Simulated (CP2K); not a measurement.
# doublet S2O+, step by step, part 2 of 3

CP2K 2026.2. Earlier steps stand in the parts before.

## (3) Singlet neutral S2O: energy and gradient at r2SCAN/cc-pCVDZ (run 2)

Contents of molecule.inp:

```
&GLOBAL
  PROJECT_NAME molecule
  RUN_TYPE ENERGY_FORCE
  PRINT_LEVEL MEDIUM
&END GLOBAL

&FORCE_EVAL
  METHOD QS
  &DFT
    BASIS_SET_FILE_NAME ./cc_pcvdz.basis
    POTENTIAL_FILE_NAME POTENTIAL
    CHARGE 0
    MULTIPLICITY 1
    &QS
      METHOD GAPW
      EPS_DEFAULT 1.0E-10
    &END QS
    # plane-wave cutoff in Ry
    &MGRID
      CUTOFF 280
      REL_CUTOFF 50
      NGRIDS 4
    &END MGRID
    # cluster boundary conditions
    &POISSON
      PERIODIC NONE
      POISSON_SOLVER WAVELET
    &END POISSON
    &SCF
      SCF_GUESS ATOMIC
      EPS_SCF 1.0E-06
      MAX_SCF 80
      ADDED_MOS 10
      &DIAGONALIZATION
        ALGORITHM STANDARD
      &END DIAGONALIZATION
      &MIXING
        METHOD DIRECT_P_MIXING
        ALPHA 0.4
      &END MIXING
    &END SCF
    # exchange and correlation
    &XC
      &XC_FUNCTIONAL
        &MGGA_X_R2SCAN
        &END MGGA_X_R2SCAN
        &MGGA_C_R2SCAN
        &END MGGA_C_R2SCAN
      &END XC_FUNCTIONAL
    &END XC
    &PRINT
      &MOMENTS
        PERIODIC F
        REFERENCE COM
        MAX_MOMENT 1
      &END MOMENTS
      &MO ON
        ENERGIES T
        OCCUPATION_NUMBERS T
        NDIGITS 6
        &EACH
          QS_SCF 0
        &END EACH
        ADD_LAST NUMERIC
      &END MO
      &HIRSHFELD OFF
      &END HIRSHFELD
    &END PRINT
  &END DFT
  # atoms, cell and kinds
  &SUBSYS
    &CELL
      ABC [angstrom] 10.4 10.4 10.4
      PERIODIC NONE
    &END CELL
    &COORD
      UNIT bohr
      O      0.8151712     2.2592054     0.9129645
      S      1.0572451    -0.3977118     0.3010334
      S     -1.8723973    -1.8614936    -1.2139979
    &END COORD
    &TOPOLOGY
      &CENTER_COORDINATES
      &END CENTER_COORDINATES
    &END TOPOLOGY
    &KIND O
      BASIS_SET cc-pCVDZ
      POTENTIAL ALL
    &END KIND
    &KIND S
      BASIS_SET cc-pCVDZ
      POTENTIAL ALL
    &END KIND
  &END SUBSYS
  # extra output
  &PRINT
    &FORCES ON
    &END FORCES
  &END PRINT
&END FORCE_EVAL
```

Command:

```bash
$ OMP_NUM_THREADS=2 cp2k.psmp -i molecule.inp > molecule.out 2>&1
```

Log:

```text
CP2K| version string:                                       CP2K version 2026.2
 CP2K| Input file name                                              molecule.inp

 GLOBAL| Basis set file name                                    ./cc_pcvdz.basis
 GLOBAL| Potential file name                                           POTENTIAL
 GLOBAL| Coordinate file name                                      __STD_INPUT__
 GLOBAL| Method name                                                        CP2K
 GLOBAL| Project name                                                   molecule
 GLOBAL| Run type                                                   ENERGY_FORCE
 GLOBAL| FFT library                                                       FFTW3
 GLOBAL| Diagonalization library                                       ScaLAPACK
 GLOBAL| Global print level                                               MEDIUM
 GLOBAL| Total number of message passing processes                             1
 GLOBAL| Number of threads for this process                                    2
 GLOBAL| CPU model name                                 Intel(R) Xeon(R) 6975P-C

 CELL| Volume [angstrom^3]:                                          1124.864000
 CELL| Vector a [angstrom]:      10.400     0.000     0.000   |a| =    10.400000
 CELL| Vector b [angstrom]:       0.000    10.400     0.000   |b| =    10.400000
 CELL| Vector c [angstrom]:       0.000     0.000    10.400   |c| =    10.400000
 CELL| Angle (b,c), alpha [degree]:                                    90.000000
 CELL| Angle (a,c), beta  [degree]:                                    90.000000
 CELL| Angle (a,b), gamma [degree]:                                    90.000000
 CELL| Numerically orthorhombic:                                             YES
 CELL| Periodicity                                                          NONE

 GENERATE|  Preliminary Number of Bonds generated:                             0
 GENERATE|  Achieved consistency in connectivity generation.

 DFT| Spin restricted Kohn-Sham (RKS) calculation                            RKS
 DFT| Multiplicity                                                             1
 DFT| Number of spin states                                                    1
 DFT| Charge                                                                   0
 DFT| Self-interaction correction (SIC)                                       NO
 DFT| Cutoffs: density                                              1.000000E-10
 DFT|          gradient                                             1.000000E-10
 DFT|          tau                                                  1.000000E-10
 DFT|          cutoff_smoothing_range                               0.000000E+00
 DFT| XC density smoothing                                                  NONE
 DFT| XC derivatives                                                          PW

 FUNCTIONAL| MGGA_X_R2SCAN:
 FUNCTIONAL| {scale=1.000, spin-unpolarized}
 FUNCTIONAL| MGGA_C_R2SCAN:
 FUNCTIONAL| {scale=1.000, spin-unpolarized}

 QS| Method:                                                                GAPW
 QS| Density plane wave grid type                        NON-SPHERICAL FULLSPACE
 QS| Number of grid levels:                                                    4
 QS| Density cutoff [a.u.]:                                                140.0
 QS| Multi grid cutoff [a.u.]: 1) grid level                               140.0
 QS|                           2) grid level                                46.7
 QS|                           3) grid level                                15.6
 QS|                           4) grid level                                 5.2
 QS| Grid level progression factor:                                          3.0
 QS| Relative density cutoff [a.u.]:                                        25.0
 QS| Interaction thresholds: eps_pgf_orb:                                1.0E-05
 QS|                         eps_filter_matrix:                          0.0E+00
 QS|                         eps_core_charge:                            1.0E-12
 QS|                         eps_rho_gspace:                             1.0E-10
 QS|                         eps_rho_rspace:                             1.0E-10
 QS|                         eps_gvg_rspace:                             1.0E-05
 QS|                         eps_ppl:                                    1.0E-02
 QS|                         eps_ppnl:                                   1.0E-07
 QS| GAPW|      One center basis from orbital basis primitives
 QS| GAPW|                   eps_fit:                                    1.0E-04
 QS| GAPW|                   eps_iso:                                    1.0E-12
 QS| GAPW|                   eps_svd:                                    1.0E-08
 QS| GAPW|                   eps_cpc:                                    1.0E-10
 QS| GAPW|   atom-r-grid: quadrature:                                     GC_LOG
 QS| GAPW|      atom-s-grid:  max l :                                          4
 QS| GAPW|      max_l_rho0 :                                                   2

 ATOMIC KIND INFORMATION

  1. Atomic kind: O                                     Number of atoms:       1

     Orbital Basis Set                                                  cc-pCVDZ

       Number of orbital shell sets:                                           5
       Number of orbital shells:                                               8
       Number of primitive Cartesian functions:                               16
       Number of Cartesian basis functions:                                   19
       Number of spherical basis functions:                                   18
       Norm type:                                                              2

       Atomic covalent radius [Angstrom]:                                  0.730

       Atomic van der Waals radius [Angstrom]:                             1.520

     The atoms of this atomic kind are PAW atoms (GAPW):
       Hard Gaussian function radius:                                      1.512
       Rho0 radius:                                                        1.512
       Maximum GTO radius used for PAW projector construction:            24.566

     GAPW Soft Basis Set                                           cc-pCVDZ_soft

       Number of orbital shell sets:                                           5
       Number of orbital shells:                                               8
       Number of primitive Cartesian functions:                                6
       Number of Cartesian basis functions:                                   19
       Number of spherical basis functions:                                   18
       Norm type:                                                              2

     AE Potential information for                                            ALL
       Gaussian exponent of the core charge distribution:               8.154466
       Electronic configuration (s p d ...):                           4   4   0

  2. Atomic kind: S                                     Number of atoms:       2

     Orbital Basis Set                                                  cc-pCVDZ

       Number of orbital shell sets:                                           6
       Number of orbital shells:                                              11
       Number of primitive Cartesian functions:                               24
       Number of Cartesian basis functions:                                   29
       Number of spherical basis functions:                                   27
       Norm type:                                                              2

       Atomic covalent radius [Angstrom]:                                  1.020

       Atomic van der Waals radius [Angstrom]:                             1.800

     The atoms of this atomic kind are PAW atoms (GAPW):
       Hard Gaussian function radius:                                      1.512
       Rho0 radius:                                                        1.512
       Maximum GTO radius used for PAW projector construction:            24.566

     GAPW Soft Basis Set                                           cc-pCVDZ_soft

       Number of orbital shell sets:                                           6
       Number of orbital shells:                                              11
       Number of primitive Cartesian functions:                                9
       Number of Cartesian basis functions:                                   29
       Number of spherical basis functions:                                   27
       Norm type:                                                              2

     AE Potential information for                                            ALL
       Gaussian exponent of the core charge distribution:               2.834467
       Electronic configuration (s p d ...):                           6  10   0

 MOLECULE KIND INFORMATION

 All atoms are their own molecule, skipping detailed information

 TOTAL NUMBERS AND MAXIMUM NUMBERS

  Total number of            - Atomic kinds:                                   2
                             - Atoms:                                          3
                             - Shell sets:                                    17
                             - Shells:                                        30
                             - Primitive Cartesian functions:                 64
                             - Cartesian basis functions:                     77
                             - Spherical basis functions:                     72

  Maximum angular momentum of the orbital basis functions:                     2

 MODULE QUICKSTEP: ATOMIC COORDINATES IN ANGSTROM

   Atom Kind Element         X             Y             Z       Z(eff)     Mass
      1    1 O     8      5.847050      6.290290      5.762770   8.0000  15.9994
      2    2 S    16      5.975150      4.884310      5.438950  16.0000  32.0650
      3    2 S    16      4.424850      4.109710      4.637230  16.0000  32.0650

 SCF PARAMETERS         Density guess:                                    ATOMIC
                        --------------------------------------------------------
                        max_scf:                                              80
                        max_scf_history:                                       0
                        max_diis:                                              4
                        --------------------------------------------------------
                        eps_scf:                                        1.00E-06
                        eps_scf_history:                                0.00E+00
                        eps_diis:                                       1.00E-01
                        eps_eigval:                                     1.00E-05
                        --------------------------------------------------------
                        level_shift [a.u.]:                             0.000000
                        added MOs                                        10    0
                        --------------------------------------------------------
                        Mixing method:                           DIRECT_P_MIXING
                        --------------------------------------------------------
                        No outer SCF

 PW_GRID| Information for grid number                                          1
 PW_GRID| Cutoff [a.u.]                                                    140.0
 PW_GRID| spherical cutoff:                                                   NO
 PW_GRID|   Bounds   1            -54      53                Points:         108
 PW_GRID|   Bounds   2            -54      53                Points:         108
 PW_GRID|   Bounds   3            -54      53                Points:         108
 PW_GRID| Volume element (a.u.^3)  0.6026E-02     Volume (a.u.^3)      7590.9586
 PW_GRID| Grid span                                                    FULLSPACE
 [... coarser grids ...]

 POISSON| Solver                                                         WAVELET
 POISSON| Wavelet| Scaling function                                           40
 POISSON| Periodicity                                                       NONE

 Extrapolation method: initial_guess

 Atomic guess: The first density matrix is obtained in terms of atomic orbitals
               and electronic configurations assigned to each atomic kind

 [... atomic calculations of the guess ...]

 Re-scaling the density matrix to get the right number of electrons
                  # Electrons              Trace(P)               Scaling factor
                           40                40.000                        1.000

 Number of electrons:                                                         40
 Number of occupied orbitals:                                                 20
 Number of molecular orbitals:                                                30

 Number of orbital functions:                                                 72
 Number of independent orbital functions:                                     72

 SCF WAVEFUNCTION OPTIMIZATION

  Step     Update method      Time    Convergence         Total energy    Change
  ------------------------------------------------------------------------------
     1 P_Mix/Diag. 0.40E+00    1.0     0.89838835      -872.0925500760 -8.72E+02
     2 P_Mix/Diag. 0.40E+00    0.7     0.58324411      -871.8445195320  2.48E-01
     3 P_Mix/Diag. 0.40E+00    0.7     0.40108650      -871.6974162175  1.47E-01
     4 P_Mix/Diag. 0.40E+00    0.7     0.41753837      -871.6073152394  9.01E-02
     5 P_Mix/Diag. 0.40E+00    0.8     0.59321355      -871.5480345998  5.93E-02
     6 P_Mix/Diag. 0.40E+00    0.7     0.66354891      -871.5067267714  4.13E-02
     7 P_Mix/Diag. 0.40E+00    0.7     0.75187903      -871.4741497526  3.26E-02
     8 P_Mix/Diag. 0.40E+00    0.6     0.81860781      -871.4496699775  2.45E-02
     9 P_Mix/Diag. 0.40E+00    0.6     0.84095538      -871.4277241890  2.19E-02
    10 P_Mix/Diag. 0.40E+00    0.6     0.88280649      -871.4139810851  1.37E-02
    11 P_Mix/Diag. 0.40E+00    0.7     0.87911003      -871.4003210387  1.37E-02
    12 P_Mix/Diag. 0.40E+00    0.6     0.90069752      -871.3945205399  5.80E-03
    13 P_Mix/Diag. 0.40E+00    0.7     0.89368483      -871.3866886646  7.83E-03
    14 P_Mix/Diag. 0.40E+00    0.7     0.90368032      -871.3854576943  1.23E-03
    15 P_Mix/Diag. 0.40E+00    0.6     0.89910583      -871.3807429560  4.71E-03
    16 P_Mix/Diag. 0.40E+00    0.7     0.90347192      -871.3816666692 -9.24E-04
    17 P_Mix/Diag. 0.40E+00    0.7     0.90116548      -871.3783506722  3.32E-03
    18 P_Mix/Diag. 0.40E+00    0.7     0.90301828      -871.3801768797 -1.83E-03
    19 P_Mix/Diag. 0.40E+00    0.7     0.90198045      -871.3774290052  2.75E-03
    20 P_Mix/Diag. 0.40E+00    0.7     0.90275728      -871.3796090100 -2.18E-03
    21 P_Mix/Diag. 0.40E+00    0.7     0.90231577      -871.3770798459  2.53E-03
    22 P_Mix/Diag. 0.40E+00    0.7     0.90264052      -871.3793941590 -2.31E-03
    23 P_Mix/Diag. 0.40E+00    0.7     0.90245731      -871.3769473060  2.45E-03
    24 P_Mix/Diag. 0.40E+00    0.7     0.90259323      -871.3793122073 -2.36E-03
    25 P_Mix/Diag. 0.40E+00    0.7     0.90251776      -871.3768963119  2.42E-03
    26 P_Mix/Diag. 0.40E+00    0.7     0.90257477      -871.3792804300 -2.38E-03
    27 P_Mix/Diag. 0.40E+00    0.7     0.90254363      -871.3768763337  2.40E-03
[... 40 lines of this table left out ...]
    68 P_Mix/Diag. 0.40E+00    0.7     0.90256279      -871.3792593684 -2.40E-03
    69 P_Mix/Diag. 0.40E+00    0.7     0.90256279      -871.3768629155  2.40E-03
    70 P_Mix/Diag. 0.40E+00    0.7     0.90256279      -871.3792593684 -2.40E-03
    71 P_Mix/Diag. 0.40E+00    0.7     0.90256279      -871.3768629155  2.40E-03
    72 P_Mix/Diag. 0.40E+00    0.7     0.90256279      -871.3792593684 -2.40E-03
    73 P_Mix/Diag. 0.40E+00    0.7     0.90256279      -871.3768629155  2.40E-03
    74 P_Mix/Diag. 0.40E+00    0.7     0.90256279      -871.3792593684 -2.40E-03
    75 P_Mix/Diag. 0.40E+00    0.7     0.90256279      -871.3768629155  2.40E-03
    76 P_Mix/Diag. 0.40E+00    0.7     0.90256279      -871.3792593684 -2.40E-03
    77 P_Mix/Diag. 0.40E+00    0.7     0.90256279      -871.3768629155  2.40E-03
    78 P_Mix/Diag. 0.40E+00    0.7     0.90256279      -871.3792593684 -2.40E-03
    79 P_Mix/Diag. 0.40E+00    0.7     0.90256279      -871.3768629155  2.40E-03
    80 P_Mix/Diag. 0.40E+00    0.7     0.90256279      -871.3792593684 -2.40E-03

  Leaving inner SCF loop after reaching    80 steps.

  Electronic density on regular grids:        -24.3149996438       15.6850003562
  Core density on regular grids:               40.0000000000        0.0000000000
  Hard and soft densities (Lebedev):          -43.3766918225      -27.6916867924
  Total Rho_soft + Rho1_hard - Rho1_soft      -40.0000046738
  Total charge density (r-space):              -0.0000046738
  Total Rho_soft + Rho0_soft (g-space):        -0.0000045171

  Overlap energy of the core charge distribution:               0.00000101207569
  Self energy of the core charge distribution:               -416.79710448554869
  Core Hamiltonian energy:                                   -462.48188892539758
  Hartree energy:                                              70.68786947884848
  Exchange-correlation energy:                                -13.63502915658979

  GAPW| Exc from hard and soft atomic rho1:                   -46.34954352626794
  GAPW| local Eh = 1 center integrals:                         -2.80356376556288

  Total energy:                                              -871.37925936844260

 *******************************************************************************
 *   ___                                                                       *
 *  /   \                                                                      *
 * [ABORT]                                                                     *
 *  \___/     SCF run NOT converged. To continue the calculation regardless,   *
 *    |             please set the keyword IGNORE_CONVERGENCE_FAILURE.         *
 *  O/|                                                                        *
 * /| |                                                                        *
 * / \                                                            qs_scf.F:702 *
 *******************************************************************************

 ===== Routine Calling Stack =====

            4 scf_env_do_scf
            3 qs_energies
            2 qs_forces
            1 CP2K
```

It took 55 s on 2 threads of Intel Xeon 6975P-C (Granite Rapids), shared host; peak memory 0.72 GiB.

The run stopped without converging.

Runs 3 to 6 aren't shown in full; the table further down has their settings and results.

(Part 2 of 3 ends here.)
